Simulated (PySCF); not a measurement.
**One shape, several levels: doublet [As2]−**

Wanted: a comparison of 4 runs (UB3LYP/6-31G*, U-wB97X/def2-TZVPPD, UB2PLYP/def2-TZVPPD, UM06-2X/def2-TZVPPD) of doublet [As2]−. The job is set up through a Python script.

Program for the calculation: PySCF 2.14.0.

2 further runs of the same task are left out: 2 set aside as unsound or not needed.

**What is known from experiment.**

The values describe the free arsenic dimer and come from reference works. For the ground state, X ¹Σg⁺, the compiled equilibrium bond length is 2.103 Å [1] and the compiled harmonic frequency ωe is 429.6 cm⁻¹ [1]. Both refer to the minimum of the potential curve, so a computed bond length and harmonic frequency can be set directly beside them.

The dissociation energy is given as 3.96 eV [1], 91 kcal/mol [3] and 91.6 kcal/mol [4], the last being an old compiled value. The three agree to within 1 kcal/mol, but reference works often draw on the same measurements, so this need not be independent confirmation. The energy is that of breaking the whole triple bond, and the separated atoms have to be computed in their spin-polarised quartet ground state.

The first ionisation potential is compiled as 9.69 eV [2]. It is a difference in total energy between cation and molecule, not an orbital energy.

The enthalpy of formation of the gas from the elements is listed as 53.30 kcal/mol at 0 K [5] and 53.1 kcal/mol at 298.15 K [5]. These are old values and later evaluations are lower, so neither is a sound benchmark. The comparison would also test the description of solid arsenic, the reference state, as much as that of the molecule.

Sources

[1] a printed reference work, on molecular orbitals and spectroscopic parameters of dimers
[2] a printed reference work, on ionic radii, ionisation potentials and electron affinities
[3] a printed reference work, on polar covalent bond energies of small molecules
[4] a printed reference work, on covalent bond energies and electronegativity of elements
[5] a printed reference work, on standard thermochemical data for arsenic and barium compounds

The runs below aren't set against these values.

**1. The structure to begin with**

[As2]− has 2 atoms, charge -1, and is taken as a doublet. SMILES of the parent species: `[As]#[As]`. Geometry: relaxed at PBE0-D4/def2-TZVP. That shape belongs to the parent species and isn't relaxed for this state.

Bond lengths: As1–As2 2.089 Å.

**2. The energy at UB3LYP/6-31G(d) (spherical functions) (run 1)**

start.xyz reads:

```xyz
2
As2
As     0.000000     0.000000     0.002480
As     0.000000     0.000000     2.091490
```

run.py reads:

```python
from pyscf import gto, dft

mol = gto.M(
    atom='start.xyz',
    charge=-1,
    basis='6-31g*',
    spin=1,
    max_memory=1860,
    verbose=3,
)

mf = dft.UKS(mol, xc='b3lyp')
mf.conv_tol = 1e-10
mf.grids.level = 5
mf.kernel()
if not mf.converged:
    mf = mf.newton().run(mf.mo_coeff, mf.mo_occ)

e_final = mf.e_tot
print('E = %.10f Eh' % e_final)
```

On the command line:

```
$ OMP_NUM_THREADS=1 python run.py
```

Standard output:

```text
WARN: HOMO -0.147671821004187 >= LUMO -0.147671821004179

converged SCF energy = -4471.28265125077  <S^2> = 0.75190813  2S+1 = 2.0019072
E = -4471.2826512508 Eh
```

Wall time 7.8 s (1 thread of Arm Neoverse V2, shared host); peak memory 0.32 GiB.

**3. The energy at U-wB97X/def2-TZVPPD (run 2)**

calc.py reads:

```python
from pyscf import gto, dft

mol = gto.Mole()
mol.atom = [
    ('As', (0.000000, -0.000000, 0.002480)),
    ('As', (-0.000000, 0.000000, 2.091490)),
]
mol.charge = -1
mol.spin = 1
mol.basis = 'def2-tzvppd'
mol.verbose = 4
mol.max_memory = 1860
mol.build()

ks = dft.UKS(mol, xc='wb97x')
ks.grids.level = 5
ks.conv_tol = 1e-10
ks.kernel()
if not ks.converged:
    ks = ks.newton().run(ks.mo_coeff, ks.mo_occ)

energy = ks.e_tot
print('E(%s) = %.9f' % ('WB97X', energy))
```

On the command line:

```
$ OMP_NUM_THREADS=1 python calc.py
```

Standard output:

```text
PySCF version 2.14.0

[INPUT] num. atoms = 2
[INPUT] num. electrons = 67
[INPUT] charge = -1
[INPUT] spin (= nelec alpha-beta = 2S) = 1
[INPUT] symmetry False subgroup None
[INPUT] Mole.unit = angstrom
[INPUT] Symbol           X                Y                Z      unit          X                Y                Z       unit  Magmom
[INPUT]  1 As     0.000000000000   0.000000000000   0.002480000000 AA    0.000000000000   0.000000000000   0.004686520789 Bohr   0.0
[INPUT]  2 As     0.000000000000   0.000000000000   2.091490000000 AA    0.000000000000   0.000000000000   3.952343292267 Bohr   0.0

nuclear repulsion = 275.859848776157
number of shells = 36
number of NR pGTOs = 218
number of NR cGTOs = 108
basis = def2-tzvppd
ecp = {}

[... 31 lines left out ...]
[... the frontier-level lines of each cycle are left out ...]
[... 3 lines left out ...]
[... 42 lines left out ...]
converged SCF energy = -4471.85480762951  <S^2> = 0.75810279  2S+1 = 2.0080864
E(WB97X) = -4471.854807630
```

It took 33 s on 1 thread of Arm Neoverse V2, shared host; peak memory 0.55 GiB.

**4. A single-point energy at UB2PLYP/def2-TZVPPD (run 3)**

job.py reads:

```python
from pyscf import gto, dft, mp

mol = gto.M(
    atom='As 0.000000 -0.000000 0.002480; As -0.000000 0.000000 2.091490',
    spin=1,
    verbose=4,
    basis='def2-tzvppd',
    charge=-1,
    max_memory=1860,
)

ks = dft.UKS(mol)
ks.xc = '0.53*HF + 0.47*B88, 0.73*LYP'
ks.grids.level = 5
ks.conv_tol = 1e-10
ks.kernel()
if not ks.converged:
    ks = ks.newton().run(ks.mo_coeff, ks.mo_occ)

pt = mp.MP2(ks, frozen=18).run()
e_tot = ks.e_tot + 0.27 * pt.e_corr
print('PT2 part  %.8f' % (0.27 * pt.e_corr))
print(f'total energy: {e_tot:.8f} hartree')
```

On the command line:

```
$ OMP_NUM_THREADS=1 python job.py
```

Standard output:

```text
PySCF version 2.14.0

[INPUT] num. atoms = 2
[INPUT] num. electrons = 67
[INPUT] charge = -1
[INPUT] spin (= nelec alpha-beta = 2S) = 1
[INPUT] symmetry False subgroup None
[INPUT] Mole.unit = angstrom
[INPUT] Symbol           X                Y                Z      unit          X                Y                Z       unit  Magmom
[INPUT]  1 As     0.000000000000   0.000000000000   0.002480000000 AA    0.000000000000   0.000000000000   0.004686520789 Bohr   0.0
[INPUT]  2 As     0.000000000000   0.000000000000   2.091490000000 AA    0.000000000000   0.000000000000   3.952343292267 Bohr   0.0

nuclear repulsion = 275.859848776157
number of shells = 36
number of NR pGTOs = 218
number of NR cGTOs = 108
basis = def2-tzvppd
ecp = {}

[... 34 lines left out ...]
[... the frontier-level lines of each cycle are left out ...]
[... 3 lines left out ...]
[... 42 lines left out ...]
converged SCF energy = -4470.874753918  <S^2> = 0.75927936  2S+1 = 2.0092579
[... 1 line left out ...]
******** <class 'pyscf.mp.ump2.UMP2'> ********
nocc = (np.int64(16), np.int64(15)), nmo = (90, 90)
frozen orbitals 18
E(UMP2) = -4471.50552794893  E_corr = -0.630774030931378
E(SCS-UMP2) = -4471.45642739706  E_corr = -0.581673479059867
E_corr(same-spin) = -0.202217720835907
E_corr(oppo-spin) = -0.428556310095471
PT2 part  -0.17030899
total energy: -4471.04506291 hartree
```

It took 19 s on 1 thread of Arm Neoverse V2, shared host; peak memory 0.55 GiB.

**5. A single-point energy at UM06-2X/def2-TZVPPD (run 4)**

geometry.xyz reads:

```xyz
2
As2
As     0.000000     0.000000     0.002480
As     0.000000     0.000000     2.091490
```

input.py reads:

```python
from pyscf import gto, dft

mol = gto.Mole()
mol.atom = 'geometry.xyz'
mol.charge = -1
mol.max_memory = 1860
mol.spin = 1
mol.verbose = 4
mol.basis = 'def2-tzvppd'
mol.build()

myscf = dft.UKS(mol, xc='m06-2x')
myscf.conv_tol = 1e-10
myscf.grids.level = 5
myscf.kernel()
if not myscf.converged:
    myscf = myscf.newton().run(myscf.mo_coeff, myscf.mo_occ)

energy = myscf.e_tot
print('Final energy', energy)
```

On the command line:

```
$ OMP_NUM_THREADS=1 python input.py
```

Standard output:

```text
PySCF version 2.14.0

[INPUT] num. atoms = 2
[INPUT] num. electrons = 67
[INPUT] charge = -1
[INPUT] spin (= nelec alpha-beta = 2S) = 1
[INPUT] symmetry False subgroup None
[INPUT] Mole.unit = angstrom
[INPUT] Symbol           X                Y                Z      unit          X                Y                Z       unit  Magmom
[INPUT]  1 As     0.000000000000   0.000000000000   0.002480000000 AA    0.000000000000   0.000000000000   0.004686520789 Bohr   0.0
[INPUT]  2 As     0.000000000000   0.000000000000   2.091490000000 AA    0.000000000000   0.000000000000   3.952343292267 Bohr   0.0

nuclear repulsion = 275.859848776157
number of shells = 36
number of NR pGTOs = 218
number of NR cGTOs = 108
basis = def2-tzvppd
ecp = {}

[... 33 lines left out ...]
[... the frontier-level lines of each cycle are left out ...]
[... 3 lines left out ...]
[... 42 lines left out ...]
converged SCF energy = -4471.80714571106  <S^2> = 0.75443927  2S+1 = 2.0044344
Final energy -4471.807145711062
```

It took 34 s on 1 thread of Arm Neoverse V2, shared host; peak memory 0.59 GiB.

**6. Overview of the runs**

```
run                                level  frozen core orbitals   energy (Eh)  HOMO energy (eV)  LUMO energy (eV)   ⟨S²⟩  wall time
  1  UB3LYP/6-31G* (spherical functions)                     –  -4471.282651              1.80              3.08  0.752      7.8 s
  2                  U-wB97X/def2-TZVPPD                     –  -4471.854808             -0.67              4.87  0.758       33 s
  3                  UB2PLYP/def2-TZVPPD                    18  -4471.045063              0.59              4.03  0.759       19 s
  4                  UM06-2X/def2-TZVPPD                     –  -4471.807146              0.58              3.66  0.754       34 s
```

**7. Outcome**

| quantity | value |
| --- | --- |
| run 4: total energy | -4471.80715 Eh |
| run 4: HOMO energy (highest over α and β) | 0.58 eV |
| run 4: LUMO energy (lowest over α and β) | 3.66 eV |
| run 4: ⟨S²⟩ | 0.754 |

What this shows: Totals of different functionals can't be ranked against each other. In runs 1, 3, 4 the HOMO lies above zero, so the outermost electron may be held by the basis alone. All runs together took 94 s, the longest 34 s.
